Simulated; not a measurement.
**CuI: relaxation and properties**

This session takes CuI and sets out to find the equilibrium cell.

Computed with an electronic-structure code (DFT PBE, scalar-relativistic, plane waves, PAW, unless a step's input says otherwise).

It takes space group P6_3mc (No. 186, hexagonal). Conventional cell: a = 4.310 Å, b = 4.310 Å, c = 7.090 Å, α = 90.00°, β = 90.00°, γ = 120.00°. Around Cu (site symmetry 3m) lie 4 I at 2.62 to 2.73 Å. I (site symmetry 3m) has 4 Cu at 2.62 to 2.73 Å as nearest neighbours.

Coordinates:

```cif
data_structure
_symmetry_space_group_name_H-M 'P6_3mc'
_symmetry_Int_Tables_number 186
_cell_length_a 4.3100
_cell_length_b 4.3100
_cell_length_c 7.0900
_cell_angle_alpha 90.000
_cell_angle_beta 90.000
_cell_angle_gamma 120.000
_cell_volume 114.06
loop_
_atom_site_label
_atom_site_type_symbol
_atom_site_symmetry_multiplicity
_atom_site_Wyckoff_symbol
_atom_site_fract_x
_atom_site_fract_y
_atom_site_fract_z
_atom_site_occupancy
Cu1 Cu 2 b 0.33333 0.66667 0.00000 1
I1 I 2 b 0.33333 0.66667 0.38500 1
```

The structure comes from the Crystallography Open Database.

| quantity | value |
| --- | --- |
| relaxed cell | a = 4.288 Å, b = 4.288 Å, c = 7.054 Å, α = 90.00°, β = 90.00°, γ = 120.00° |
| space group (0.01 Å) | P6_3mc (No. 186) |
| volume | 28.09 Å³/atom |
| formation energy (elements from runs with the same settings, not shown) | -0.14 eV/atom |

In words: The cell shrank by 1.5 % in volume on relaxing. The start is a reported cell, which holds thermal expansion that this zero-temperature run lacks. Against the measured lattice constant a of CuI, 4.31 Å (a printed reference work (data compilation)), the calculated 4.288 Å is off by -0.5 %. Against the measured lattice constant c of CuI, 7.09 Å (a printed reference work (data compilation)), the calculated 7.054 Å is off by -0.5 %. That is the cell relaxed with PBE, without thermal expansion or zero-point motion. These runs have no spin-orbit coupling; with I it would split and shift bands.

Q: Write the input and the launch command of the relaxation that these results rest on.

A: The one used for the relaxation. It is one of several that fit.

File input.yaml:

```yaml
crystal:
  lattice:
    - [4.31, 0.0, 0.0]
    - [-2.155, 3.7325694903, 0.0]
    - [0.0, 0.0, 7.09]
  atoms:
    - { symbol: Cu, position: [0.3333333333, 0.6666666667, 0.0] }
    - { symbol: Cu, position: [0.6666666667, 0.3333333333, 0.5] }
    - { symbol: I, position: [0.3333333333, 0.6666666667, 0.385] }
    - { symbol: I, position: [0.6666666667, 0.3333333333, 0.885] }
basis:
  ecutwfc: 420
kpoints:
  mp_grid: { grid: [9, 9, 4] }
hamiltonian:
  xc: pbe
scf:
  occupations: { method: gaussian, width: 0.02 }
output:
  forces: true
  stress: true
  eigenvalues: true
  write_density: true
  write_potential: true
  elf: true
  volumetric_format: npy
relax:
  adjacent_minimum: "off"
  f_tol: 0.005
  max_steps: 80
  cell: { stress_tol: 0.05 }
```

On the command line:

```
dft run input.yaml --threads 8 --pin off --max-ram 22528MiB --backend cpu --events-out ev --progress --plain --runs-dir out
```

Wall-clock times with 4 atoms in the input: PBE single point, 2.5 s; PBE cell relaxation, 6.7 s. They ran on 8 threads (processor not recorded). This isn't a like-for-like benchmark. The program was a development build.
